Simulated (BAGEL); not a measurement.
# singlet [SiH3]+ at 3 levels

Wanted: a comparison of 3 runs (HF/STO-3G, HF/cc-pVTZ, PBE0/cc-pVTZ) of singlet [SiH3]+. 

The results are computed with BAGEL 1.2.2.

**What is known from experiment.**

The silyl radical is a pyramid of $C_{3v}$ symmetry with three Si–H bonds and an unpaired electron in a silicon orbital of mixed 3s and 3p character; the values below are compiled ones from reference works. The 3p part of that orbital appears in ESR of the radical isolated in krypton, where the $^{29}\mathrm{Si}$ anisotropic coupling constant $B$ has a magnitude of $24$ G [5]. The isotropic $^{1}\mathrm{H}$ coupling of the matrix-trapped radical is $8.1$ G [6]. In krypton the radical rotates, and the observed $g_\perp = 2.005$ and $g_\parallel = 2.007$ [5] are motional averages, not the principal values of a fixed molecule.

The pyramid inverts through a planar form, and its umbrella mode $\nu_2$ ($A_1$) lies at $727.9\ \mathrm{cm^{-1}}$ in the gas [4]. This is an anharmonic interval in a double-well potential, so a harmonic frequency computed at the pyramidal minimum should lie above it.

For the energy of the bonds, the enthalpy of formation of the gas at $298$ K is given as $205.4 \pm 13$ kJ/mol [1] and as $200.4 \pm 2.5$ kJ/mol [2], which agree within their uncertainties. The $\mathrm{H_2Si{-}H}$ dissociation energy is listed as $268$ kJ/mol [3], which is low against the usual value of about $290$ kJ/mol and is doubtful as a benchmark. Adding an electron to the half-filled orbital releases $1.406$ eV, the electron affinity [3].

Sources

[1] a printed reference work, on heats of formation of free radicals
[2] a printed reference work, on enthalpies of formation of free radicals
[3] a printed reference work, on structure and properties of AH3 type molecules
[4] a printed reference work, on vibrational frequencies of pyramidal XH3 molecules
[5] a printed reference work, on ESR of matrix-isolated Group IV hydride radicals
[6] a printed reference work, on EPR hyperfine couplings of small inorganic radicals

This is context; the session makes no direct comparison.

### 1 Starting point

[SiH3]+: 4 atoms, total charge +1, spin state singlet. As SMILES of the parent species, `[SiH3]`. The shape is that of a GFN2-xTB optimisation. That shape belongs to the parent species and isn't relaxed for this state.

Bond lengths: Si1–H2 1.449 Å, Si1–H3 1.449 Å, Si1–H4 1.448 Å. Angles: H2–Si1–H3 115.4°, H2–Si1–H4 115.4°, H3–Si1–H4 115.3°.

### 2 A single-point energy at HF/STO-3G (density fitting with qzvpp-jkfit) (run 1)

input.json reads:

```json
{ "bagel": [

{
  "title": "molecule",
  "basis": "sto-3g",
  "df_basis": "qzvpp-jkfit",
  "angstrom": "true",
  "geometry": [
    { "atom": "Si", "xyz": [       0.206560,      -0.018900,      -0.115090 ] },
    { "atom": "H", "xyz": [       0.587110,       0.661780,       1.105640 ] },
    { "atom": "H", "xyz": [      -0.194960,      -1.401590,       0.043390 ] },
    { "atom": "H", "xyz": [      -0.598710,       0.758710,      -1.033940 ] }
  ]
},

{ "title": "hf", "charge": 1 },

{ "title": "print", "file": "orbitals.molden", "orbitals": "true" }

]}
```

Started as:

```sh
$ BAGEL_NUM_THREADS=1 BAGEL input.json > input.out
```

Output:

```text
* using 1 threads per process

  ===============================================================
  ===============================================================

  *** Geometry ***

  { "atom" : "Si", "xyz" : [      0.390342,     -0.035716,     -0.217489 ] },
  { "atom" : "H", "xyz" : [      1.109477,      1.250583,      2.089357 ] },
  { "atom" : "H", "xyz" : [     -0.368421,     -2.648621,      0.081995 ] },
  { "atom" : "H", "xyz" : [     -1.131398,      1.433754,     -1.953863 ] },

  Number of auxiliary basis functions:      182

  Since a DF basis is specified, we compute 2- and 3-index integrals:
    o Being stored without compression. Storage requirement is 0.000 GB

  Number of basis functions:       12
  Number of electrons      :       17

    * METHOD: MOLECULE                             0.01

  *** RHF ***

  === Nuclear Repulsion ===
    15.9928686370

      * DIIS with orbital gradients will be used.

  === RHF iteration (sto-3g) ===
      0       -287.04495177          0.01978585           0.00
      1       -287.06980980          0.00281580           0.00
      2       -287.07022451          0.00066841           0.00
      3       -287.07025698          0.00006991           0.00
      4       -287.07025726          0.00000339           0.00
      5       -287.07025726          0.00000019           0.00
      6       -287.07025726          0.00000002           0.00
      7       -287.07025726          0.00000000           0.00
    * SCF iteration converged.

    * Permanent dipole moment:
           (   -0.335948,     0.030814,     0.186885) a.u.

    * METHOD: HF                                   0.01

    * METHOD: PRINT                                0.00

  ===============================================================
```

It took 0.18 s on 1 thread of AMD EPYC 9R45 (Zen 5), shared host.

### 3 A single-point energy at HF/cc-pVTZ (density fitting with qzvpp-jkfit) (run 2)

job.json reads:

```json
{ "bagel": [

{
  "title": "molecule",
  "basis": "cc-pvtz.json",
  "df_basis": "qzvpp-jkfit",
  "angstrom": true,
  "geometry": [
    { "atom": "Si", "xyz": [    0.206560,   -0.018900,   -0.115090 ] },
    { "atom": "H", "xyz": [    0.587110,    0.661780,    1.105640 ] },
    { "atom": "H", "xyz": [   -0.194960,   -1.401590,    0.043390 ] },
    { "atom": "H", "xyz": [   -0.598710,    0.758710,   -1.033940 ] }
  ]
},
{ "title": "hf", "charge": 1 },
{ "title": "print", "file": "orbitals.molden", "orbitals": true }

]}
```

The basis set cc-pVTZ is read from a file made from the Basis Set Exchange's data (not shown).

Started as:

```sh
$ BAGEL_NUM_THREADS=1 BAGEL job.json > job.out
```

Output:

```text
* using 1 threads per process

  ===============================================================
  ===============================================================

  *** Geometry ***

  { "atom" : "Si", "xyz" : [      0.390342,     -0.035716,     -0.217489 ] },
  { "atom" : "H", "xyz" : [      1.109477,      1.250583,      2.089357 ] },
  { "atom" : "H", "xyz" : [     -0.368421,     -2.648621,      0.081995 ] },
  { "atom" : "H", "xyz" : [     -1.131398,      1.433754,     -1.953863 ] },

  Number of auxiliary basis functions:      182

  Since a DF basis is specified, we compute 2- and 3-index integrals:
    o Being stored without compression. Storage requirement is 0.008 GB

  Number of basis functions:       76
  Number of electrons      :       17

    * METHOD: MOLECULE                             0.02

  *** RHF ***

  === Nuclear Repulsion ===
    15.9928686370

      * DIIS with orbital gradients will be used.

  === RHF iteration (cc-pvtz.json) ===
      0       -290.29665769          0.01197786           0.00
      1       -290.34318831          0.00286289           0.00
      2       -290.34579820          0.00056902           0.00
      3       -290.34588402          0.00008300           0.00
      4       -290.34588652          0.00002086           0.00
      5       -290.34588668          0.00000197           0.00
      6       -290.34588668          0.00000016           0.00
      7       -290.34588668          0.00000004           0.00
      8       -290.34588668          0.00000001           0.00
    * SCF iteration converged.

    * Permanent dipole moment:
           (   -0.329374,     0.030172,     0.183313) a.u.

    * METHOD: HF                                   0.05

    * METHOD: PRINT                                0.01

  ===============================================================
```

Wall time 0.24 s (1 thread of AMD EPYC 9R45 (Zen 5), shared host).

### 4 A single-point energy at PBE0/cc-pVTZ (density fitting with qzvpp-jkfit) (run 3)

dft.json reads:

```json
{ "bagel": [

{
  "title": "molecule",
  "basis": "cc-pvtz.json",
  "df_basis": "qzvpp-jkfit",
  "angstrom": true,
  "geometry": [
    { "atom": "Si", "xyz": [    0.206560,   -0.018900,   -0.115090 ] },
    { "atom": "H", "xyz": [    0.587110,    0.661780,    1.105640 ] },
    { "atom": "H", "xyz": [   -0.194960,   -1.401590,    0.043390 ] },
    { "atom": "H", "xyz": [   -0.598710,    0.758710,   -1.033940 ] }
  ]
},
{
  "title": "ks",
  "xc_func": "pbe0",
  "charge": 1
},
{
  "title": "print",
  "file": "orbitals.molden",
  "orbitals": true
}

]}
```

The basis set cc-pVTZ is read from a file made from the Basis Set Exchange's data (not shown).

Started as:

```sh
$ BAGEL_NUM_THREADS=1 BAGEL dft.json > dft.out
```

Output:

```text
* using 1 threads per process

  ===============================================================
  ===============================================================

  *** Geometry ***

  { "atom" : "Si", "xyz" : [      0.390342,     -0.035716,     -0.217489 ] },
  { "atom" : "H", "xyz" : [      1.109477,      1.250583,      2.089357 ] },
  { "atom" : "H", "xyz" : [     -0.368421,     -2.648621,      0.081995 ] },
  { "atom" : "H", "xyz" : [     -1.131398,      1.433754,     -1.953863 ] },

  Number of auxiliary basis functions:      182

  Since a DF basis is specified, we compute 2- and 3-index integrals:
    o Being stored without compression. Storage requirement is 0.008 GB

  Number of basis functions:       76
  Number of electrons      :       17

    * METHOD: MOLECULE                             0.02

  *** Kohn-Sham DFT ***

    * Removing 4376 points whose weight is below 1.00e-10
    * Grid points: 55248

  === Nuclear Repulsion ===
    15.9928686370

       - DIIS with orbital gradients will be used.

  === KS iteration (pbe0 / cc-pvtz.json) ===
      0       -274.86758277          0.08845861           0.07
      1       -283.56278046          0.22280169           0.06
      2       -288.14291223          0.07419128           0.06
      3       -290.56811738          0.02930178           0.06
      4       -290.79118800          0.00378900           0.06
      5       -290.79518180          0.00086058           0.06
      6       -290.79532084          0.00007357           0.06
      7       -290.79532180          0.00000861           0.06
      8       -290.79532183          0.00000054           0.06
      9       -290.79532183          0.00000008           0.06
     10       -290.79532183          0.00000001           0.06
     11       -290.79532183          0.00000000           0.06
    * SCF iteration converged.

    * Permanent dipole moment:
           (   -0.270162,     0.024752,     0.150328) a.u.

    * METHOD: KS                                   0.89

    * METHOD: PRINT                                0.01

  ===============================================================
```

Wall time 1.1 s (1 thread of AMD EPYC 9R45 (Zen 5), shared host); peak memory 0.21 GiB.

### 5 All runs side by side

| run | level | energy (Eh) | HOMO energy (eV) | LUMO energy (eV) | HOMO–LUMO gap (eV) | wall time |
| --- | --- | --- | --- | --- | --- | --- |
| 1 | HF/STO-3G (density fitting with qzvpp-jkfit) | -287.070257 | -20.36 | -4.79 | 15.57 | 0.18 s |
| 2 | HF/cc-pVTZ (density fitting with qzvpp-jkfit) | -290.345887 | -21.05 | -7.26 | 13.79 | 0.24 s |
| 3 | PBE0/cc-pVTZ (density fitting with qzvpp-jkfit) | -290.795322 | -17.67 | -10.83 | 6.84 | 1.1 s |

### 6 What came out

| quantity | value |
| --- | --- |
| run 3: total energy | -290.79532 Eh |
| run 3: HOMO energy | -17.67 eV |
| run 3: LUMO energy | -10.83 eV |
| run 3: HOMO–LUMO gap | 6.84 eV |

What this shows: The HOMO–LUMO gap runs from 6.84 eV (PBE0/cc-pVTZ) to 15.57 eV (HF/STO-3G). The two ends differ in method and basis. In run 1 the basis is minimal, so the values are rough. All runs together took 1.5 s, the longest 1.1 s.
